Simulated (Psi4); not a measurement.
# TPSS/cc-pVTZ (sweep point 5) run of SiH2 (SMILES [SiH2])

What is the vertical ionisation energy of SiH2 at TPSS/cc-pVTZ (sweep point 5)? 

Program for the calculation: Psi4 1.11.

4 further runs of the same task are left out: 4 set aside as unsound or not needed.

**What is known from experiment.**

Silylene is a bent molecule with a singlet ground state, in which silicon keeps a lone pair of largely s character and binds the two hydrogens mainly through its p orbitals, so that the H–Si–H angle lies close to a right angle. Reference works give this angle as 92.5° [1] and, for the effective r₀ structure, 92.1° [4]; the Si–H bond length is given as 0.1516 nm [1].

The compiled rotational constants of the ground vibrational level are A₀ = 8.096 cm⁻¹, B₀ = 7.021 cm⁻¹ and C₀ = 3.700 cm⁻¹ [4]. Zero-point motion lowers them slightly, by roughly 2% or less, from the constants of the static equilibrium geometry.

The lone pair also governs the lowest singlet excitation, Ã ¹B₁ ← X̃¹A₁, which promotes one of its electrons into the empty out-of-plane p orbital. Laser-induced fluorescence in silane or disilane plasmas uses excitation at 580 nm [5]. This wavelength pumps a single vibronic band, and is neither an absorption maximum nor a vertical excitation energy.

For the energy of forming the molecule from the elements, a reference work gives an enthalpy of 273 ± 2 kJ/mol for the singlet at 298 K [3]. Older compiled values are lower: kinetic work is quoted at 243, 248, 254 ± 5 and 256 ± 5 kJ/mol [1], and another compilation gives 245.2 ± 15 kJ/mol at 298 K [2]. Later work supports a value near 273 kJ/mol, which is therefore the one to set beside a calculation. The comparison requires the singlet state, since the triplet lies well above it. As compiled figures, these values suit a general check of structure and energetics better than a fine test of method.

Sources

[1] a printed reference work, on structures and heats of formation of silylenes
[2] a printed reference work, on heats of formation of free radicals
[3] a printed reference work, on enthalpies of formation of free radicals
[4] a printed reference work, on rotational constants and geometry of small molecules
[5] a printed reference work, on laser-induced fluorescence detection of plasma species

This is context; the session makes no direct comparison.

## 1. The system as given

The species is SiH2 (3 atoms), meant as a singlet with charge 0. As SMILES, `[SiH2]`. Geometry: relaxed at PBE0-D4/def2-TZVP.

Bond lengths: Si1–H2 1.525 Å, Si1–H3 1.525 Å. Angles: H2–Si1–H3 91.2°.

## 2. The energy at TPSS/cc-pVTZ (sweep point 5)

Contents of calc.py:

```python
import psi4

psi4.set_memory(1600000000)
psi4.set_num_threads(1)
psi4.core.set_output_file('run.log', False)

m = psi4.geometry("""
0 1
Si    -0.491200     0.468600    -0.213600
H      0.840300     0.578600     0.522500
H     -0.349100    -1.047200    -0.308900
symmetry c1
""")

psi4.set_options({
    'reference': 'rks',
    'puream': True,
    'scf_type': 'pk',
    'dft_radial_points': 75,
    'dft_spherical_points': 302,
})

E = psi4.energy('tpss/cc-pVTZ')
print(f'total energy {E:.8f} hartree = {E * 27.211386:.5f} eV')
for k, v in sorted(psi4.core.scalar_variables().items()):
    print(f'{k:45s} {v:18.10f}')
```

The run is started by

```bash
$ python calc.py
```

run.log:

```text
[...]
  Running in c1 symmetry.
[...]
  Nuclear repulsion =    9.956246036569164
[...]
  Multiplicity = 1
[...]
  Nalpha       = 8
  Nbeta        = 8
[...]
    Number of basis functions: 62
[...]
   @RKS iter   1:  -290.60803025948417   -3.10189e-01   4.25128e-03 ADIIS/DIIS
[...]
   @RKS iter   6:  -290.64289176677198   -4.12791e-07   5.87151e-07 DIIS
[...]
    Orbital Energies [Eh]
    ---------------------
    Doubly Occupied:
       1A    -65.718875     2A     -5.135242     3A     -3.518207
       4A     -3.507235     5A     -3.503946     6A     -0.469076
       7A     -0.299845     8A     -0.219314
[...]
  @RKS Final Energy:  -290.64289176677198
   => Energetics <=
    Nuclear Repulsion Energy =              9.9562460365691638
    One-Electron Energy =                -421.7418348649780455
    Two-Electron Energy =                 142.7332385943464601
    DFT Exchange-Correlation Energy =     -21.5905415327095724
    Empirical Dispersion Energy =           0.0000000000000000
    VV10 Nonlocal Energy =                  0.0000000000000000
    Total Energy =                       -290.6428917667719816
[...]
 Multipole Moments:
 ------------------------------------------------------------------------------------
     Multipole            Electronic (a.u.)      Nuclear  (a.u.)        Total (a.u.)
 ------------------------------------------------------------------------------------
 L = 1.  Multiply by 2.5417464519 to convert [e a0] to [Debye]
 Dipole X            :         -1.3360450            1.3986185            0.0625735
 Dipole Y            :          1.1792225           -1.2344223           -0.0551998
 Dipole Z            :          0.0000000            0.0000000            0.0000000
 Magnitude           :                                                    0.0834413
[...]
```

Standard output:

```text
total energy -290.64289177 hartree = -7908.79592 eV
CURRENT ENERGY                                   -290.6428917668
CURRENT REFERENCE ENERGY                         -290.6428917668
DD SOLVATION ENERGY                                 0.0000000000
DFT FUNCTIONAL TOTAL ENERGY                      -290.6428917668
DFT TOTAL ENERGY                                 -290.6428917668
DFT VV10 ENERGY                                     0.0000000000
DFT XC ENERGY                                     -21.5905415327
GRID ELECTRONS ALPHA                                7.9999983335
GRID ELECTRONS BETA                                 7.9999983335
GRID ELECTRONS TOTAL                               15.9999966669
NUCLEAR REPULSION ENERGY                            9.9562460366
ONE-ELECTRON ENERGY                              -421.7418348650
PCM POLARIZATION ENERGY                             0.0000000000
PE ENERGY                                           0.0000000000
SCF ITERATION ENERGY                             -290.6428917668
SCF ITERATIONS                                      6.0000000000
SCF TOTAL ENERGY                                 -290.6428917668
TWO-ELECTRON ENERGY                               142.7332385943
XC GRID RADIAL POINTS                              75.0000000000
XC GRID SPHERICAL POINTS                          302.0000000000
XC GRID TOTAL POINTS                            65372.0000000000
```

It took 4.8 s on 1 thread of Intel Xeon Platinum 8375C at 2.90GHz (Ice Lake), shared host; peak memory 0.72 GiB.

## 3. The doublet cation at the same level

Contents of h2si.py:

```python
import psi4

psi4.set_memory('1600 MB')
psi4.set_num_threads(1)
psi4.set_output_file('run.log', False)

geom = psi4.geometry("""
1 2
Si    -0.491200     0.468600    -0.213600
H      0.840300     0.578600     0.522500
H     -0.349100    -1.047200    -0.308900
symmetry c1
""")

psi4.set_options({
    'reference': 'uks',
    'puream': True,
    'scf_type': 'pk',
    'dft_radial_points': 75,
    'dft_spherical_points': 302,
    'maxiter': 150,
})

result = psi4.energy("tpss/cc-pVTZ")
print(f'total energy {result:.8f} hartree = {result * 27.211386:.5f} eV')
```

The run is started by

```bash
$ python h2si.py
```

run.log:

```text
[...]
  Running in c1 symmetry.
[...]
  Nuclear repulsion =    9.956246036569164
[...]
  Multiplicity = 2
[...]
  Nalpha       = 8
  Nbeta        = 7
[...]
    Number of basis functions: 62
[...]
   @UKS iter   1:  -290.27415770359289    2.36837e-02   3.33078e-03 ADIIS/DIIS
[...]
   @UKS iter   8:  -290.29941085337379   -1.19408e-08   1.04205e-07 DIIS
[...]
   @S^2 Observed:                7.536052033E-01
[...]
    Orbital Energies [Eh]
    ---------------------
    Alpha Occupied:
       1A    -66.070898     2A     -5.482181     3A     -3.864942
       4A     -3.856528     5A     -3.850917     6A     -0.773256
       7A     -0.585982     8A     -0.547971
    Alpha Virtual:
       9A     -0.425666    10A     -0.270339    11A     -0.196852
      12A     -0.100865    13A     -0.093468    14A     -0.086110
      15A     -0.080284    16A     -0.030595    17A     -0.024949
      18A      0.001388    19A      0.069040    20A      0.123330
      21A      0.159126    22A      0.221301    23A      0.440189
      24A      0.486892    25A      0.503138    26A      0.527606
[...]
  @UKS Final Energy:  -290.29941085337379
   => Energetics <=
    Nuclear Repulsion Energy =              9.9562460365691638
    One-Electron Energy =                -416.5228892165122261
    Two-Electron Energy =                 137.5974556549649037
    DFT Exchange-Correlation Energy =     -21.3302233283956397
    Empirical Dispersion Energy =           0.0000000000000000
    VV10 Nonlocal Energy =                  0.0000000000000000
    Total Energy =                       -290.2994108533737858
[...]
 Multipole Moments:
 ------------------------------------------------------------------------------------
     Multipole            Electronic (a.u.)      Nuclear  (a.u.)        Total (a.u.)
 ------------------------------------------------------------------------------------
 L = 1.  Multiply by 2.5417464519 to convert [e a0] to [Debye]
 Dipole X            :         -1.4537141            1.3986185           -0.0550956
 Dipole Y            :          1.2830532           -1.2344223            0.0486310
 Dipole Z            :         -0.0000000            0.0000000           -0.0000000
 Magnitude           :                                                    0.0734881
[...]
```

On the terminal:

```text
total energy -290.29941085 hartree = -7899.44932 eV
```

Wall time 7.8 s (1 thread of Intel Xeon Platinum 8375C at 2.90GHz (Ice Lake), shared host); peak memory 0.72 GiB.

## 4. What came out

Level: TPSS/cc-pVTZ (sweep point 5).

| quantity | value |
| --- | --- |
| singlet SiH2: total energy | -290.64289 Eh |
| singlet SiH2: dipole moment | 0.21 D |
| singlet SiH2: HOMO energy | -5.97 eV |
| singlet SiH2: LUMO energy | -3.88 eV |
| singlet SiH2: HOMO–LUMO gap | 2.08 eV |
| doublet cation: total energy | -290.29941 Eh |
| doublet cation: HOMO energy (highest over α and β) | -14.91 eV |
| doublet cation: LUMO energy (lowest over α and β) | -12.70 eV |
| doublet cation: ⟨S²⟩ | 0.754 |
| vertical ionisation energy (to the doublet cation) | 9.347 eV |

What this shows: The vertical ionisation energy comes to 9.35 eV (902 kJ/mol). −ε(HOMO) before ionisation, 5.97 eV, is 3.38 eV below this ionisation energy.
